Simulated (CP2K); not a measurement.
**SVWN5/6-31G(d) (spherical functions) run of C2F4 (tetrafluoroethylene)**

What is the vertical ionisation energy of C2F4 (tetrafluoroethylene) at SVWN5/6-31G* (spherical functions)? 

The results are computed with CP2K 2026.2.

2 further runs of the same task are left out: 2 that didn't finish.

**What is known from experiment.**

Tetrafluoroethylene, C₂F₄: measured energies and geometry of the free molecule

These values for gaseous C₂F₄ come from reference works. Dissociative photoionization gives 0 K onsets of 13.717 ± 0.007 eV for CF₃⁺ + CF, 13.740 ± 0.01 eV for CF⁺ + CF₃ and 14.16 ± 0.04 eV for CF₂⁺ + CF₂ [1]. The first two channels differ only in which fragment carries the charge, so their separation of 0.023 eV is the difference between the ionization energies of CF and CF₃. The 0 K onset for CF⁺ + CF₂ + F is 17.39 ± 0.06 eV [1]. It lies 3.65 eV above that for CF⁺ + CF₃, which corresponds to the energy needed to remove F from CF₃. Loss of F from excited states, giving C₂F₃⁺, sets in at 15.88 ± 0.03 eV [1]; this onset is better taken as an upper limit to the ground-state reaction energy than as that energy itself.

The first ionization potential is 10.12 eV [2], close to the well-known adiabatic value. A vertical energy calculated at the neutral geometry lies higher, because the C=C bond lengthens on ionization.

The C–F bond length from gas electron diffraction is 1.319 Å [5]. The F–C–F angle is given as 112.4° [4] and as 114° [3]; the latter is an older, rounded value, and the former is preferred.

The compiled formation enthalpies are doubtful. They are −155.5 kcal/mol at 298.15 K and −154.68 kcal/mol at 0 K [7], and −650.6 kJ/mol [6], which is the 298.15 K value in other units and not independent support. All are old and not negative enough: the usual room-temperature value is now about −675 kJ/mol.

Sources

[1] a printed reference work, on dissociative photoionization thermochemistry of fluorinated ethenes
[2] a printed reference work, on ionization potentials of molecular species
[3] a printed reference work, on bond angles and electron pair repulsion in molecules
[4] a printed reference work, on molecular geometry and bond angles from electron pair domains
[5] a printed reference work, on gas-phase molecular structures of organic and organometallic molecules
[6] a printed reference work, on thermochemistry of gases and solids in plasma processing
[7] a printed reference work, on thermochemical properties of small carbon compounds

This is context; the session makes no direct comparison.

### Step 1. The molecule

The species is C2F4 (6 atoms), meant as a singlet with charge 0. As SMILES, `FC(F)=C(F)F`. The shape is that of a PBE0-D4/def2-TZVP optimisation.

Bond lengths: F1–C2 1.310 Å, C2–F3 1.310 Å, C2–C4 1.320 Å, C4–F5 1.310 Å, C4–F6 1.310 Å. Angles: F1–C2–F3 113.3°, F1–C2–C4 123.4°, F3–C2–C4 123.4°, C2–C4–F5 123.4°, C2–C4–F6 123.4°, F5–C4–F6 113.3°.

### Step 2. A single-point energy at SVWN5/6-31G(d) (spherical functions)

Input file gas.inp:

```
&GLOBAL
   PROJECT gas
   RUN_TYPE ENERGY
   PRINT_LEVEL MEDIUM
&END
&FORCE_EVAL
   METHOD Quickstep
   &DFT
      BASIS_SET_FILE_NAME ./6_31gs.basis
      POTENTIAL_FILE_NAME POTENTIAL
      CHARGE 0
      MULTIPLICITY 1
      &QS
         METHOD GAPW
         EPS_DEFAULT 1.0E-10
      &END
      &MGRID
         CUTOFF 280
         REL_CUTOFF 50
         NGRIDS 4
      &END
      &POISSON
         PERIODIC NONE
         POISSON_SOLVER MULTIPOLE
      &END
      &SCF
         SCF_GUESS ATOMIC
         EPS_SCF 1.0E-07
         MAX_SCF 40
         &OT ON
            MINIMIZER CG
            PRECONDITIONER FULL_SINGLE_INVERSE
         &END
         &OUTER_SCF
            EPS_SCF 1.0E-07
            MAX_SCF 10
         &END
      &END
      &XC
         &XC_FUNCTIONAL
            &LDA_X
            &END
            &LDA_C_VWN
            &END
         &END
      &END
      &PRINT
         &MOMENTS
            PERIODIC F
            REFERENCE COM
            MAX_MOMENT 1
         &END
         &MO_CUBES
            NLUMO 3
            NHOMO -1
            WRITE_CUBE F
         &END
         &LOWDIN ON
         &END
         &HIRSHFELD OFF
         &END
      &END
   &END
   &SUBSYS
      &CELL
         ABC [angstrom] 9.3 10 8.7
         PERIODIC NONE
      &END
      &COORD
         F      1.169200    -1.134500    -0.708000
         C      0.202500    -0.640200     0.025700
         F     -0.337500    -1.520600     0.832300
         C     -0.188400     0.618800    -0.041100
         F      0.351500     1.499300    -0.847600
         F     -1.155200     1.113100     0.692600
      &END
      &TOPOLOGY
         &CENTER_COORDINATES
         &END
      &END
      &KIND F
         BASIS_SET 6-31Gs
         POTENTIAL ALL
         LEBEDEV_GRID 194
         RADIAL_GRID 100
      &END
      &KIND C
         BASIS_SET 6-31Gs
         POTENTIAL ALL
         LEBEDEV_GRID 194
         RADIAL_GRID 100
      &END
   &END
&END
```

On the command line:

```
OMP_NUM_THREADS=1 cp2k.psmp -i gas.inp > gas.out 2>&1
```

The program printed:

```text
CP2K| version string:                                       CP2K version 2026.2
[...]
 GLOBAL| Method name                                                        CP2K
[...]
 GLOBAL| Run type                                                         ENERGY
[...]
 DFT| Spin restricted Kohn-Sham (RKS) calculation                            RKS
 DFT| Multiplicity                                                             1
[...]
 DFT| Charge                                                                   0
[...]
 FUNCTIONAL| LDA_X:
[...]
 FUNCTIONAL| LDA_C_VWN:
[...]
 QS| Method:                                                                GAPW
[...]
 QS| Density cutoff [a.u.]:                                                140.0
[...]
 QS| Relative density cutoff [a.u.]:                                        25.0
[...]
                             - Atoms:                                          6
[...]
                             - Spherical basis functions:                     84
[...]
 Number of electrons:                                                         48
[...]
     1 OT CG       0.80E-01    0.3     0.54052697      -449.0501412280 -4.49E+02
[...]
    16 OT CG       0.49E-02    0.3     0.00000008      -472.3025528230  5.68E-14
  *** SCF run converged in    16 steps ***
[...]
  Overlap energy of the core charge distribution:               0.00000632377293
  Self energy of the core charge distribution:               -476.47905197729517
  Core Hamiltonian energy:                                    -33.47091901459635
  Hartree energy:                                              64.91196984730746
  Exchange-correlation energy:                                -17.50544787704024
[...]
                     Mulliken Population Analysis
 #  Atom  Element  Kind  Atomic population                           Net charge
       1     F        1          9.201496                             -0.201496
       2     C        2          5.596897                              0.403103
       3     F        1          9.201585                             -0.201585
       4     C        2          5.596915                              0.403085
       5     F        1          9.201554                             -0.201554
       6     F        1          9.201553                             -0.201553
 # Total charge                             48.000000                 -0.000000
[...]
  Dipole moment [Debye]
    X=  0.4017917E-03 Y= -0.1840325E-03 Z= -0.3030631E-03  Total=      0.0005359
[...]
 HOMO - LUMO gap [eV] :    5.739923
 ENERGY| Total FORCE_EVAL ( QS ) energy [hartree]           -472.302552822977759
[...]
```

Wall time 49 s (1 thread of Arm Neoverse V2, shared host); peak memory 0.46 GiB.

### Step 3. The doublet cation at the same level

Input file run.inp:

```
&GLOBAL
   PROJECT_NAME run
   RUN_TYPE ENERGY
   PRINT_LEVEL MEDIUM
&END GLOBAL

&FORCE_EVAL
   METHOD Quickstep
   &DFT
      BASIS_SET_FILE_NAME ./6_31gs.basis
      POTENTIAL_FILE_NAME POTENTIAL
      CHARGE 1
      MULTIPLICITY 2
      UKS T
      &QS
         METHOD GAPW
         EPS_DEFAULT 1.0E-10
      &END QS
      &MGRID
         CUTOFF 280
         REL_CUTOFF 50
         NGRIDS 4
      &END MGRID
      &POISSON
         PERIODIC NONE
         POISSON_SOLVER MULTIPOLE
      &END POISSON
      &SCF
         SCF_GUESS ATOMIC
         EPS_SCF 1.0E-06
         MAX_SCF 50
         &OT
            MINIMIZER CG
            PRECONDITIONER FULL_SINGLE_INVERSE
         &END OT
         &OUTER_SCF
            EPS_SCF 1.0E-06
            MAX_SCF 5
         &END OUTER_SCF
      &END SCF
      &XC
         &XC_FUNCTIONAL
            &LDA_X
            &END LDA_X
            &LDA_C_VWN
            &END LDA_C_VWN
         &END XC_FUNCTIONAL
      &END XC
      &PRINT
         &MOMENTS
            PERIODIC F
            REFERENCE COM
            MAX_MOMENT 1
         &END MOMENTS
         &MO_CUBES
            NLUMO 3
            NHOMO -1
            WRITE_CUBE F
         &END MO_CUBES
         &LOWDIN ON
         &END LOWDIN
         &HIRSHFELD OFF
         &END HIRSHFELD
      &END PRINT
   &END DFT
   &SUBSYS
      &CELL
         ABC 9.3 10 8.7
         PERIODIC NONE
      &END CELL
      &COORD
         F      5.812200     3.876150     3.649650
         C      4.845500     4.370450     4.383350
         F      4.305500     3.490050     5.189950
         C      4.454600     5.629450     4.316550
         F      4.994500     6.509950     3.510050
         F      3.487800     6.123750     5.050250
      &END COORD
      &KIND F
         BASIS_SET 6-31Gs
         POTENTIAL ALL
         LEBEDEV_GRID 194
         RADIAL_GRID 100
      &END KIND
      &KIND C
         BASIS_SET 6-31Gs
         POTENTIAL ALL
         LEBEDEV_GRID 194
         RADIAL_GRID 100
      &END KIND
   &END SUBSYS
&END FORCE_EVAL
```

On the command line:

```
OMP_NUM_THREADS=1 cp2k.psmp -i run.inp -o run.out
```

The program printed:

```text
CP2K| version string:                                       CP2K version 2026.2
[...]
 GLOBAL| Method name                                                        CP2K
[...]
 GLOBAL| Run type                                                         ENERGY
[...]
 DFT| Spin unrestricted (spin-polarized) Kohn-Sham calculation               UKS
 DFT| Multiplicity                                                             2
[...]
 DFT| Charge                                                                   1
[...]
 FUNCTIONAL| LDA_X:
[...]
 FUNCTIONAL| LDA_C_VWN:
[...]
 QS| Method:                                                                GAPW
[...]
 QS| Density cutoff [a.u.]:                                                140.0
[...]
 QS| Relative density cutoff [a.u.]:                                        25.0
[...]
                             - Atoms:                                          6
[...]
                             - Spherical basis functions:                     84
[...]
 Number of electrons:                                                         24
[...]
     1 OT CG       0.80E-01    0.5     0.29319700      -445.2584882756 -4.45E+02
[...]
    46 OT CG       0.12E-01    0.5     0.00000093      -471.9447579951 -2.52E-11
  *** SCF run converged in    46 steps ***
[...]
  Overlap energy of the core charge distribution:               0.00000632377293
  Self energy of the core charge distribution:               -476.47905197729517
  Core Hamiltonian energy:                                    -34.38119779184686
  Hartree energy:                                              65.76489365235520
  Exchange-correlation energy:                                -17.10614346756045
[...]
                     Mulliken Population Analysis
 #  Atom  Element  Kind  Atomic population (alpha,beta) Net charge  Spin moment
       1     F        1         4.579484     4.479373    -0.058858     0.100111
       2     C        2         2.840982     2.541199     0.617819     0.299783
       3     F        1         4.579521     4.479417    -0.058938     0.100104
       4     C        2         2.840995     2.541210     0.617795     0.299784
       5     F        1         4.579506     4.479404    -0.058911     0.100102
       6     F        1         4.579511     4.479396    -0.058907     0.100115
 # Total charge and spin       24.000000    23.000000     1.000000     1.000000
[...]
  Dipole moment [Debye]
    X=  0.4217730E-03 Y= -0.1955809E-03 Z= -0.2801434E-03  Total=      0.0005428
[...]
 HOMO - LUMO gap [eV] :    3.792665
 ENERGY| Total FORCE_EVAL ( QS ) energy [hartree]           -471.944757995140662
[...]
```

Run time: 83 s. Hardware: 1 thread of Arm Neoverse V2, shared host; peak memory 0.49 GiB.

### Step 4. Outcome

Level: SVWN5/6-31G* (spherical functions).

| quantity | value |
| --- | --- |
| singlet C2F4: total energy | -472.30255 Eh |
| singlet C2F4: dipole moment | 0.00 D |
| singlet C2F4: HOMO energy | -5.66 eV |
| singlet C2F4: LUMO energy | 0.08 eV |
| singlet C2F4: HOMO–LUMO gap | 5.74 eV |
| doublet cation: total energy | -471.94476 Eh |
| doublet cation: HOMO energy (highest over α and β) | -14.52 eV |
| doublet cation: LUMO energy (lowest over α and β) | -13.80 eV |
| doublet cation: ⟨S²⟩ | 0.751 |
| vertical ionisation energy (to the doublet cation) | 9.736 eV |

What this shows: The vertical ionisation energy comes to 9.74 eV (939 kJ/mol). The negative HOMO energy of the first species, 5.66 eV, lies 4.08 eV below that difference.
